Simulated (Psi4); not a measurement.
# PH (SMILES [PH]) at UB3LYP/cc-pVTZ (sweep point 8)

Aim: the vertical ionisation energy of PH at UB3LYP/cc-pVTZ (sweep point 8), from 2 runs. 

The calculation is run with Psi4 1.11.

4 further runs of the same task are left out: 4 set aside as unsound or not needed.

**Experimental background.**

The values here are for the free PH radical in the gas phase and its deuterated form PD, all taken from reference works. For the X ³Σ⁻ ground state, an equilibrium P–H bond length of 1.422 Å is tabulated [2]. Rotational analysis of the emission bands of ³¹P²H gives r₀ = 1.429 Å in the same state and 1.461 Å in the excited A ³Π state [3], so the bond lengthens by 0.032 Å on excitation. The r₀ values are effective lengths for the lowest vibrational level and include zero-point motion, which makes them longer than the equilibrium length by roughly 0.01 Å.

The rotational constants B₀, from the electronic emission spectrum, are 8.412 cm⁻¹ (X ³Σ⁻) and 8.025 cm⁻¹ (A ³Π) for ³¹P¹H, and 4.363 and 4.175 cm⁻¹ for the same two states of ³¹P²H [3]. Deuteration nearly halves B₀ because it almost doubles the reduced mass, while the drop from X to A in both isotopologues reflects the longer bond of the excited state. These constants also refer to the lowest vibrational level, and so lie slightly below the equilibrium constants.

The harmonic frequency ωₑ of the ground state is tabulated as 2380 cm⁻¹ [2], but this is an old value, and later measurements give about 2365 cm⁻¹. The electron affinity of the neutral radical is 1.03 eV [1].

Sources

[1] a printed reference work, on molecular dipole moments, polarizabilities and electron affinities
[2] a printed reference work, on ab initio calculations of small molecule properties
[3] a printed reference work, on spectroscopic constants of diatomic molecules

The runs below aren't set against these values.

## 1. The molecule

PH has 2 atoms, charge 0, and is taken as a triplet. As SMILES, `[PH]`. Geometry: relaxed at GFN2-xTB.

Bond lengths: P1–H2 1.399 Å.

## 2. A single-point energy at UB3LYP/cc-pVTZ (sweep point 8)

input.inp

```
memory 1.6 GB

molecule system {
  0 3
  P      0.000000     0.000000     0.000000
  H      0.000000     0.000000     1.399070
  symmetry c1
}

set {
  reference            uks
  puream               true
  scf_type             pk
  dft_radial_points    250
  dft_spherical_points 1202
  maxiter              150
}

energy_value = energy('b3lyp/cc-pVTZ')
```

Run with:

```bash
$ psi4 input.inp input.out -n 1
```

input.out:

```text
[...]
  Running in c1 symmetry.
[...]
  Nuclear repulsion =    5.673524669995068
[...]
  Multiplicity = 3
[...]
  Nalpha       = 9
  Nbeta        = 7
[...]
    Number of basis functions: 48
[...]
   @UKS iter   1:  -341.88592313070836   -3.30586e-01   5.08799e-03 DIIS/ADIIS
[...]
   @UKS iter   7:  -341.90954128562976   -2.98060e-08   6.21760e-07 DIIS
[...]
   @S^2 Observed:                2.006087942E+00
[...]
    Orbital Energies [Eh]
    ---------------------
    Alpha Occupied:
       1A    -77.116241     2A     -6.577359     3A     -4.742752
       4A     -4.742752     5A     -4.734352     6A     -0.627198
       7A     -0.351641     8A     -0.256289     9A     -0.256289
    Alpha Virtual:
      10A      0.030754    11A      0.160752    12A      0.251648
      13A      0.251648    14A      0.257939    15A      0.257939
      16A      0.262624    17A      0.262624    18A      0.264897
      19A      0.384395    20A      0.559448    21A      0.808773
      22A      0.808773    23A      1.058823    24A      1.220243
      25A      1.220243    26A      1.221035    27A      1.221035
[...]
  @UKS Final Energy:  -341.90954128562976
   => Energetics <=
    Nuclear Repulsion Energy =              5.6735246699950679
    One-Electron Energy =                -483.4975557596262661
    Two-Electron Energy =                 154.8956017756847530
    DFT Exchange-Correlation Energy =     -18.9811119716832657
    Empirical Dispersion Energy =           0.0000000000000000
    VV10 Nonlocal Energy =                  0.0000000000000000
    Total Energy =                       -341.9095412856297571
[...]
 Multipole Moments:
 ------------------------------------------------------------------------------------
     Multipole            Electronic (a.u.)      Nuclear  (a.u.)        Total (a.u.)
 ------------------------------------------------------------------------------------
 L = 1.  Multiply by 2.5417464519 to convert [e a0] to [Debye]
 Dipole X            :         -0.0000000            0.0000000           -0.0000000
 Dipole Y            :         -0.0000000            0.0000000           -0.0000000
 Dipole Z            :         -1.1184809            1.3108184            0.1923375
 Magnitude           :                                                    0.1923375
[...]
```

Wall time 15 s (1 thread of Intel Xeon Platinum 8488C (Sapphire Rapids), shared host); peak memory 1.2 GiB.

## 3. The doublet cation

job.dat

```
memory 1600 mb

molecule {
  1 2
  P      0.000000     0.000000     0.000000
  H      0.000000     0.000000     1.399070
  symmetry c1
}

set basis cc-pVTZ
set reference uks
set puream true
set scf_type pk
set dft_radial_points 250
set dft_spherical_points 1202
set maxiter 150

E, wfn = energy('b3lyp', return_wfn=True)
print_variables()
```

Run with:

```bash
$ psi4 -n 1 job.dat job.out
```

job.out:

```text
[...]
  Running in c1 symmetry.
[...]
  Nuclear repulsion =    5.673524669995068
[...]
  Multiplicity = 2
[...]
  Nalpha       = 8
  Nbeta        = 7
[...]
    Number of basis functions: 48
[...]
   @UKS iter   1:  -341.52620722097328    2.91302e-02   3.21049e-03 DIIS/ADIIS
[...]
   @UKS iter   6:  -341.53577395771509   -6.48886e-08   8.97631e-07 DIIS
[...]
   @S^2 Observed:                7.544033017E-01
[...]
    Orbital Energies [Eh]
    ---------------------
    Alpha Occupied:
       1A    -77.515909     2A     -6.967781     3A     -5.136486
       4A     -5.131483     5A     -5.121383     6A     -0.949119
       7A     -0.663359     8A     -0.573230
    Alpha Virtual:
       9A     -0.490039    10A     -0.235041    11A     -0.084603
      12A     -0.045583    13A     -0.039533    14A     -0.034240
      15A     -0.028591    16A      0.010677    17A      0.013994
      18A      0.018763    19A      0.147806    20A      0.280032
      21A      0.531507    22A      0.533101    23A      0.778293
      24A      0.893288    25A      0.896556    26A      0.897374
[...]
  @UKS Final Energy:  -341.53577395771509
   => Energetics <=
    Nuclear Repulsion Energy =              5.6735246699950679
    One-Electron Energy =                -477.6108414627355501
    Two-Electron Energy =                 149.1412537227030839
    DFT Exchange-Correlation Energy =     -18.7397108876777274
    Empirical Dispersion Energy =           0.0000000000000000
    VV10 Nonlocal Energy =                  0.0000000000000000
    Total Energy =                       -341.5357739577151506
[...]
 Multipole Moments:
 ------------------------------------------------------------------------------------
     Multipole            Electronic (a.u.)      Nuclear  (a.u.)        Total (a.u.)
 ------------------------------------------------------------------------------------
 L = 1.  Multiply by 2.5417464519 to convert [e a0] to [Debye]
 Dipole X            :          0.0000000            0.0000000            0.0000000
 Dipole Y            :         -0.0000000            0.0000000           -0.0000000
 Dipole Z            :         -0.9659617            1.3108184            0.3448567
 Magnitude           :                                                    0.3448567
[...]
```

It took 14 s on 1 thread of Intel Xeon Platinum 8488C (Sapphire Rapids), shared host; peak memory 1.2 GiB.

## 4. Outcome

Level: UB3LYP/cc-pVTZ (sweep point 8).

```
                                          quantity          value
                          triplet PH: total energy  -341.90954 Eh
                         triplet PH: dipole moment         0.49 D
    triplet PH: HOMO energy (highest over α and β)       -6.97 eV
     triplet PH: LUMO energy (lowest over α and β)       -3.30 eV
                                  triplet PH: ⟨S²⟩          2.006
                      doublet cation: total energy  -341.53577 Eh
doublet cation: HOMO energy (highest over α and β)      -15.60 eV
 doublet cation: LUMO energy (lowest over α and β)      -13.33 eV
                              doublet cation: ⟨S²⟩          0.754
vertical ionisation energy (to the doublet cation)      10.171 eV
```

In words: Removing an electron at fixed nuclei costs 10.17 eV (235 kcal/mol).
